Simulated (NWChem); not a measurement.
**AsH3 (arsine) at 4 levels**

Wanted: a comparison of 4 runs (HF/STO-3G, HF/3-21G, B3LYP/6-31G*) of AsH3 (arsine). 

Program for the calculation: NWChem 7.3.0.

2 further runs of the same task are left out: 2 that didn't finish.

**Experimental background.**

The values below, all compiled in reference works, refer to gaseous AsH₃ unless AsD₃ is named. The equilibrium As–H distance from microwave and infrared spectroscopy is 1.511 Å, with an equilibrium H–As–H angle of 92.1° [7]; this geometry is the direct counterpart of an optimised structure. Other compiled distances are 152 pm [6] and 1.5192 ± 0.002 Å, the latter being the lower end of a reported range [5]. Other values for the angle are 91.8° [8] and 91.6° [9]. A rotational constant of 3.723 cm⁻¹ is also listed [15], but it is an old value and lies below the usual B₀, near 3.75 cm⁻¹. The dipole moment is given as 0.22 D [13], which agrees with the usual value, and as 0.20 D [14], which is slightly low. The ⁷⁵As quadrupole coupling constant e²Qq is −160.1 ± 0.4 MHz in AsH₃ and −165.9 ± 0.4 MHz in AsD₃ [13]. Both are old values, and later work on AsH₃ gives a magnitude larger by roughly 2 to 3 MHz, well outside the quoted uncertainty.

The fundamentals of AsH₃ are listed as ν₁ = 2116, ν₂ = 905, ν₃ = 2123 and ν₄ = 1003 cm⁻¹ [13]. A second set, from infrared and Raman spectra of the gas, has ν₁ = 2122, ν₂ = 906 and ν₄ = 1005 cm⁻¹ [12]. For ν₁ the lower value is the closer to modern work, while both values of ν₄ are a few cm⁻¹ too high. For AsD₃ the fundamentals are ν₁ = 1523, ν₂ = 660, ν₃ = 1529 and ν₄ = 714 cm⁻¹ [13]. Anharmonicity matters most for the stretches: harmonic frequencies should lie above the observed ones by roughly 90 cm⁻¹ in AsH₃ and by about half as much in AsD₃. Ultraviolet photoelectron spectroscopy gives two sets of energies for ionisation from the 2a₁ orbital, which leaves the ion in its ²A₁ state. The adiabatic values are 9.89 ± 0.01 and 10.06 ± 0.03 eV, and the vertical ones 10.51 ± 0.01 and 10.58 ± 0.02 eV [11]. The adiabatic pair thus differs by 0.17 eV, far more than the stated uncertainties. For the ²E ion state the adiabatic and vertical energies are 11.9 ± 0.1 and 12.9 ± 0.1 eV [11]. The ultraviolet absorption of the neutral molecule has a maximum at 183 nm [10]. The enthalpy of formation from the elements at 298 K is 15.88 kcal/mol [1], also given as 15.9 kcal/mol [2]; at 0 K it is 17.70 kcal/mol [3]. The standard molar entropy at 298.15 K is 222.78 J/(mol K) [4]. The dissociation energy of the H₂As–H bond is listed as 319.2 kJ/mol [10], which is best read as a bond enthalpy near room temperature. A static well depth would be higher by roughly 20 kJ/mol, mainly because zero-point energy is lost when the bond breaks.

Sources

[1] a printed reference work, on standard thermochemical properties of inorganic compounds
[2] a printed reference work, on standard thermodynamic properties of elements and inorganic compounds
[3] a printed reference work, on standard thermochemical data for arsenic and barium compounds
[4] a printed reference work, on thermodynamic functions of common elements and compounds
[5] a printed reference work, on bonding and structure of organoarsenic and organoantimony compounds
[6] a printed reference work, on bonding and hybridisation in main-group hydrides
[7] a printed reference work, on gas-phase structures of small inorganic molecules
[8] a printed reference work, on bond lengths and angles of gas-phase molecules
[9] a printed reference work, on XH stretching frequencies of simple hydrides
[10] a printed reference work, on structure and properties of AH3 type molecules
[11] a printed reference work, on ultraviolet photoelectron ionization energies of small molecules
[12] a printed reference work, on spectroscopy and analysis of organoarsenic and related compounds
[13] a printed reference work, on properties of arsenic, antimony and bismuth trihydrides
[14] a printed reference work, on dipole moments and liquid properties of inorganic substances
[15] a printed reference work, on rotational constants and geometries of four-atomic molecules

The runs below aren't set against these values.

## Step 1: The system as given

AsH3 has 4 atoms, charge 0, and is taken as a singlet. As SMILES, `[AsH3]`. The shape is that of a PBE0-D4/def2-TZVP optimisation.

Bond lengths: As1–H2 1.522 Å, As1–H3 1.522 Å, As1–H4 1.522 Å. Angles: H2–As1–H3 92.0°, H2–As1–H4 92.0°, H3–As1–H4 92.0°.

## Step 2: Energy and gradient at HF/STO-3G (run 1)

Input file work.nw:

```
echo
start work
title "AsH3"
memory 2200 mb
geometry units angstroms noautosym nocenter noautoz
 As    -0.215800     0.487600    -0.346000
 H      0.349900     0.630300     1.059400
 H     -1.068000    -0.705500     0.061100
 H      0.933900    -0.412500    -0.774500
end
basis spherical bse
 * library STO-3G
end
scf
 thresh 1e-08
 maxiter 80
 print medium
end
task scf gradient
```

Run with:

```console
$ nwchem work.nw > work.out
```

Standard output:

```text
[...]
  functions       =    21
[...]
  wavefunction    = RHF
[...]
         Total SCF energy =  -2211.007989341923
      One-electron energy =  -3170.778596196403
      Two-electron energy =    924.617426371624
 Nuclear repulsion energy =     35.153180482855
        Time for solution =      0.3s
[...]
                         RHF ENERGY GRADIENTS
    atom               coordinates                        gradient
                 x          y          z           x          y          z
   1 As     -0.407803   0.921430  -0.653845   -0.019421   0.043857  -0.031118
   2 H       0.661215   1.191094   2.001976    0.011614   0.000056   0.027850
   3 H      -2.018227  -1.333202   0.115462   -0.014627  -0.024662   0.009370
   4 H       1.764815  -0.779512  -1.463593    0.022434  -0.019251  -0.006102
[...]
```

Run time: 0.98 s. Hardware: 1 thread of Intel Xeon 6975P-C (Granite Rapids), shared host; peak memory 0.097 GiB.

## Step 3: Energy and gradient at HF/3-21G (run 2)

Input file ash3.nw:

```
START ash3
TITLE "AsH3 hf"
memory 2200 mb
GEOMETRY noautosym nocenter noautoz
 As   -0.215800    0.487600   -0.346000
 H     0.349900    0.630300    1.059400
 H    -1.068000   -0.705500    0.061100
 H     0.933900   -0.412500   -0.774500
END
BASIS spherical bse
 * library 3-21G
END
SCF
 thresh 1e-08
 maxiter 80
 noprint "final vectors analysis"
END
TASK scf gradient
```

Run with:

```console
$ nwchem ash3.nw > ash3.out
```

Standard output:

```text
[...]
  functions       =    28
[...]
  wavefunction    = RHF
[...]
         Total SCF energy =  -2225.128100348235
      One-electron energy =  -3176.133002382130
      Two-electron energy =    915.851721551039
 Nuclear repulsion energy =     35.153180482855
        Time for solution =      0.4s
[...]
                         RHF ENERGY GRADIENTS
    atom               coordinates                        gradient
                 x          y          z           x          y          z
   1 As     -0.407803   0.921430  -0.653845   -0.002962   0.006671  -0.004732
   2 H       0.661215   1.191094   2.001976    0.000260  -0.004288  -0.000878
   3 H      -2.018227  -1.333202   0.115462    0.003954  -0.000805   0.001719
   4 H       1.764815  -0.779512  -1.463593   -0.001252  -0.001578   0.003891
[...]
```

Wall time 1.1 s (1 thread of Intel Xeon 6975P-C (Granite Rapids), shared host); peak memory 0.097 GiB.

## Step 4: Energy and gradient at B3LYP/6-31G(d) (spherical functions) (run 3)

Input file run.py:

```python
from ase import Atoms
from ase.calculators.nwchem import NWChem

system = Atoms(['As', 'H', 'H', 'H'], positions=[
    [-0.215800, 0.487600, -0.346000],
    [0.349900, 0.630300, 1.059400],
    [-1.068000, -0.705500, 0.061100],
    [0.933900, -0.412500, -0.774500],
])

calc = NWChem(
    label='geom',
    theory='dft',
    memory='2200 mb',
    basis='6-31G*',
    basispar='spherical bse',
    dft={'xc': 'b3lyp', 'mult': '1', 'grid': 'xfine', 'convergence': 'energy 1e-08', 'iterations': '100', 'mulliken': None, 'print': 'low'},
)
system.calc = calc

forces = system.get_forces()
e = system.get_potential_energy()
print(f"E = {e:.6f} eV")
print("forces (eV/A):")
for s, f in zip(system.symbols, forces):
    print(f"{s:2s} {f[0]:10.5f} {f[1]:10.5f} {f[2]:10.5f}")
```

Run with:

```console
$ export ASE_NWCHEM_COMMAND="nwchem PREFIX.nwi > PREFIX.nwo"
$ python run.py
```

Standard output:

```text
E = -60883.105348 eV
forces (eV/A):
As   -0.12228    0.27763   -0.19710
H     0.07389    0.00134    0.17735
H    -0.09415   -0.15715    0.05924
H     0.14254   -0.12187   -0.03949
```

The calculator wrote geom.nwi:

```
title "geom"

permanent_dir geom

scratch_dir geom

start geom

geometry units angstrom nocenter noautosym noautoz
  As -2.1579999999999999e-01 4.8759999999999998e-01 -3.4599999999999997e-01
  H  3.4989999999999999e-01 6.3029999999999997e-01 1.0593999999999999e+00
  H  -1.0680000000000001e+00 -7.0550000000000002e-01 6.1100000000000002e-02
  H  9.3389999999999995e-01 -4.1249999999999998e-01 -7.7449999999999997e-01
end

memory 2200 mb

basis spherical bse noprint
   * library 6-31G*
end

dft
  xc b3lyp
  mult 1
  grid xfine
  convergence energy 1e-08
  iterations 100
  mulliken
  print low
end

task dft gradient
```

geom.nwo:

```text
Northwest Computational Chemistry Package (NWChem) 7.3.0
             --------------------------------------------------------

           Job information
           ---------------

    nwchem branch   = 7.3.0
    use scalapack   = T
    input           = geom.nwi
    prefix          = geom.
    data base       = geom/geom.db
    status          = startup
    nproc           =        1

           Memory information
           ------------------

    heap     =     72089596 doubles =      550.0 Mbytes
    stack    =     72089601 doubles =      550.0 Mbytes
    global   =    144179200 doubles =     1100.0 Mbytes (distinct from heap & stack)
    total    =    288358397 doubles =     2200.0 Mbytes
    verify   = yes
    hardfail = no

[... 35 lines left out ...]
            Nuclear Dipole moment (a.u.)
[... 62 lines left out ...]
   convergence    iter        energy       DeltaE   RMS-Dens  Diis-err    time
[... 7 lines left out ...]
         Total DFT energy =    -2237.412871703434
      One electron energy =    -3185.329311896561
           Coulomb energy =      996.926395954532
    Exchange-Corr. energy =      -84.163136244261
 Nuclear repulsion energy =       35.153180482855
[... 16 lines left out ...]
     -------------------------------------------
      Total Density - Lowdin Population Analysis
     -------------------------------------------

    Atom       Charge   Shell Charges
 -----------   ------   -------------------------------------------------------
    1 As  33    33.17   2.00  2.00  5.99  1.99  5.89  1.15  2.26  0.48  1.25  6.67  3.08  0.39
    2 H    1     0.94   0.47  0.48
    3 H    1     0.94   0.47  0.48
    4 H    1     0.94   0.47  0.48

                         DFT ENERGY GRADIENTS

    atom               coordinates                        gradient
                 x          y          z           x          y          z
   1 As     -0.407803   0.921430  -0.653845    0.002378  -0.005399   0.003833
   2 H       0.661215   1.191094   2.001976   -0.001437  -0.000026  -0.003449
   3 H      -2.018227  -1.333202   0.115462    0.001831   0.003056  -0.001152
   4 H       1.764815  -0.779512  -1.463593   -0.002772   0.002370   0.000768

 Task  times  cpu:        5.0s     wall:        5.0s
 Total times  cpu:        5.0s     wall:        5.0s
```

It took 6 s on 1 thread of Intel Xeon 6975P-C (Granite Rapids), shared host; peak memory 0.11 GiB.

## Step 5: Energy and forces at B3LYP/6-31G(d) (Cartesian functions) (run 4)

Input file run.xyz:

```xyz
4

As    -0.215800     0.487600    -0.346000
H      0.349900     0.630300     1.059400
H     -1.068000    -0.705500     0.061100
H      0.933900    -0.412500    -0.774500
```

Input file run.nw:

```
START run
memory stack 880 mb heap 220 mb global 1100 mb

GEOMETRY noautosym nocenter noautoz
load run.xyz
END

BASIS "ao basis"
* library 6-31G*
END

DFT
xc b3lyp
grid xfine
convergence energy 1e-08
iterations 100
mulliken
END

TASK dft gradient
```

Run with:

```console
$ nwchem run.nw > run.out
```

Standard output:

```text
[...]
          Wavefunction type:  closed shell.
          No. of atoms     :     4
          No. of electrons :    36
[...]
          Charge           :     0
          Spin multiplicity:     1
[...]
          AO basis - number of functions:    41
[...]
              XC Information
              --------------
                         B3LYP Method XC Potential
                     Hartree-Fock (Exact) Exchange  0.200
                        Slater Exchange Functional  0.800 local
                    Becke 1988 Exchange Functional  0.720 non-local
              Lee-Yang-Parr Correlation Functional  0.810
                  VWN I RPA Correlation Functional  0.190 local
[...]
 d= 0,ls=0.0,diis     1  -2237.4017605475 -2.27D+03  1.05D-02  1.05D+00     0.8
[...]
 d= 0,ls=0.0,diis     8  -2237.4189734479 -3.12D-10  3.83D-08  9.23D-13     4.5
         Total DFT energy =    -2237.418973447913
      One electron energy =    -3185.266379483100
           Coulomb energy =      996.827721232681
    Exchange-Corr. energy =      -84.133495680349
 Nuclear repulsion energy =       35.153180482855
[...]
      Total Density - Mulliken Population Analysis
     ---------------------------------------------
    Atom       Charge   Shell Charges
 -----------   ------   -------------------------------------------------------
    1 As  33    33.16   2.00  1.99  6.00  1.93  5.99  1.47  2.53  0.31  0.73  6.96  2.97  0.29
    2 H    1     0.95   0.48  0.46
    3 H    1     0.95   0.48  0.46
    4 H    1     0.95   0.48  0.46
[...]
  wavefunction    = closed shell
                         DFT ENERGY GRADIENTS
    atom               coordinates                        gradient
                 x          y          z           x          y          z
   1 As     -0.407803   0.921430  -0.653845    0.002381  -0.005406   0.003838
   2 H       0.661215   1.191094   2.001976   -0.001439  -0.000027  -0.003454
   3 H      -2.018227  -1.333202   0.115462    0.001835   0.003060  -0.001154
   4 H       1.764815  -0.779512  -1.463593   -0.002777   0.002373   0.000770
[...]
```

It took 6 s on 1 thread of Intel Xeon 6975P-C (Granite Rapids), shared host; peak memory 0.12 GiB.

## Step 6: All runs side by side

```
run                               level  iteration cap  module   energy (Eh)  dipole moment (D)  largest force (eV/Å)  wall time
  1                           HF/STO-3G             80     scf  -2211.007989               0.84                 2.940     0.98 s
  2                            HF/3-21G             80     scf  -2225.128100               0.55                 0.447      1.1 s
  3  B3LYP/6-31G* (spherical functions)            100     dft  -2237.412872                  –                 0.362        6 s
  4  B3LYP/6-31G* (Cartesian functions)            100     dft  -2237.418973               0.57                 0.362        6 s
```

## Step 7: Summary of results

| quantity | value |
| --- | --- |
| run 4: total energy | -2237.41897 Eh |
| run 4: dipole moment | 0.57 D |
| run 4: HOMO energy | -7.54 eV |
| run 4: LUMO energy | 0.67 eV |
| run 4: HOMO–LUMO gap | 8.22 eV |
| run 4: largest force on an atom | 0.362 eV/Å |

In words: Over runs 1, 2, 4 the dipole moment (its size) runs from 0.55 D (HF/3-21G) to 0.84 D (HF/STO-3G). In run 1 the basis is minimal, so the values are rough. All runs together took 14 s, the longest 6 s.
